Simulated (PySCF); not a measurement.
# PH (SMILES [PH]): FCI/ccECP-cc-pVDZ (core potential)

Aim: the energy change on altering one bond length of PH at FCI/ccECP-cc-pVDZ (core potential), from 2 runs. The job is set up through a Python script.

Program for the calculation: PySCF 2.14.0.

6 further runs of the same task are left out: 6 set aside as unsound or not needed.

**What is known from experiment.**

The values here are for the free PH radical in the gas phase and its deuterated form PD, all taken from reference works. For the X ³Σ⁻ ground state, an equilibrium P–H bond length of 1.422 Å is tabulated [2]. Rotational analysis of the emission bands of ³¹P²H gives r₀ = 1.429 Å in the same state and 1.461 Å in the excited A ³Π state [3], so the bond lengthens by 0.032 Å on excitation. The r₀ values are effective lengths for the lowest vibrational level and include zero-point motion, which makes them longer than the equilibrium length by roughly 0.01 Å.

The rotational constants B₀, from the electronic emission spectrum, are 8.412 cm⁻¹ (X ³Σ⁻) and 8.025 cm⁻¹ (A ³Π) for ³¹P¹H, and 4.363 and 4.175 cm⁻¹ for the same two states of ³¹P²H [3]. Deuteration nearly halves B₀ because it almost doubles the reduced mass, while the drop from X to A in both isotopologues reflects the longer bond of the excited state. These constants also refer to the lowest vibrational level, and so lie slightly below the equilibrium constants.

The harmonic frequency ωₑ of the ground state is tabulated as 2380 cm⁻¹ [2], but this is an old value, and later measurements give about 2365 cm⁻¹. The electron affinity of the neutral radical is 1.03 eV [1].

Sources

[1] a printed reference work, on molecular dipole moments, polarizabilities and electron affinities
[2] a printed reference work, on ab initio calculations of small molecule properties
[3] a printed reference work, on spectroscopic constants of diatomic molecules

The runs below aren't set against these values.

## Step 1: The molecule

PH has 2 atoms, charge 0, and is taken as a triplet. As SMILES, `[PH]`. The coordinates come from a GFN2-xTB relaxation.

Bond lengths: P1–H2 1.399 Å.

## Step 2: The energy at FCI/ccECP-cc-pVDZ (core potential)

Contents of run.py:

```python
from pyscf import gto, mcscf

mol = gto.M(
    atom=[
    ('P', (0.000000, 0.000000, 0.000000)),
    ('H', (0.000000, 0.000000, 1.399070)),
],
    verbose=3,
    ecp={'P': 'ccecp', 'H': 'ccecp'},
    max_memory=1860,
    spin=2,
    basis='ccecp-cc-pvdz',
)

mf = mol.ROHF()
mf.conv_tol = 1e-10
mf.kernel()
if not mf.converged:
    mf = mf.newton().run(mf.mo_coeff, mf.mo_occ)

cas = mcscf.CASCI(mf, mf.mo_coeff.shape[-1] - 0, (mol.nelec[0] - 0, mol.nelec[1] - 0))  # full CI above the frozen core
cas.fix_spin_(ss=2.0)
cas.kernel()
energy = cas.e_tot
print('Final energy', energy)
```

The run is started by

```bash
$ OMP_NUM_THREADS=1 python run.py
```

The program printed:

```text
converged SCF energy = -6.90686339591589
CASCI E = -7.01855344068689  E(CI) = -8.90972833157869  S^2 = 2.0000000
Final energy -7.018553440686888
```

Wall time 32 s (1 thread of Arm Neoverse V1, shared host); peak memory 0.21 GiB.

## Step 3: The distorted shape

Contents of geometry.xyz:

```xyz
2
HP
P      0.000000     0.000000    -2.518330
H      0.000000     0.000000     1.399070
```

Contents of job.py:

```python
from pyscf import gto, scf, mcscf

system = gto.M(
    atom='geometry.xyz',
    charge=0,
    basis='ccecp-cc-pvdz',
    max_memory=1860,
    ecp={'P': 'ccecp', 'H': 'ccecp'},
    verbose=3,
    spin=2,
)

calc0 = scf.ROHF(system)
calc0.conv_tol = 1e-10
calc0.kernel()
if not calc0.converged:
    calc0 = calc0.newton().run(calc0.mo_coeff, calc0.mo_occ)

cas = mcscf.CASCI(calc0, calc0.mo_coeff.shape[-1] - 0, (system.nelec[0] - 0, system.nelec[1] - 0))  # full CI above the frozen core
cas.fix_spin_(ss=2.0)
cas.kernel()
energy = cas.e_tot
print('Final energy', energy)
```

The run is started by

```bash
$ OMP_NUM_THREADS=1 python job.py
```

The program printed:

```text
converged SCF energy = -6.74529893504787
CASCI E = -6.92068036372980  E(CI) = -7.59609927795863  S^2 = 2.0000000
Final energy -6.9206803637298036
```

Run time: 43 s. Hardware: 1 thread of Arm Neoverse V1, shared host; peak memory 0.22 GiB.

## Step 4: Results

Level: FCI/ccECP-cc-pVDZ (core potential).

| quantity | value |
| --- | --- |
| first shape: total energy | -7.01855 Eh |
| first shape: dipole moment (Hartree–Fock density) | 0.78 D |
| first shape: correlation energy | -111.7 mEh |
| distorted shape: total energy | -6.92068 Eh |
| distorted shape: dipole moment (Hartree–Fock density) | 0.02 D |
| distorted shape: correlation energy | -175.4 mEh |
| energy change with the P1–H2 bond stretched from 1.399 to 3.917 Å | 2.663 eV |

With the P1–H2 bond stretched from 1.399 to 3.917 Å the energy rises by 2.66 eV (61 kcal/mol). The first shape isn't relaxed at this level, so the change isn't measured from a minimum.
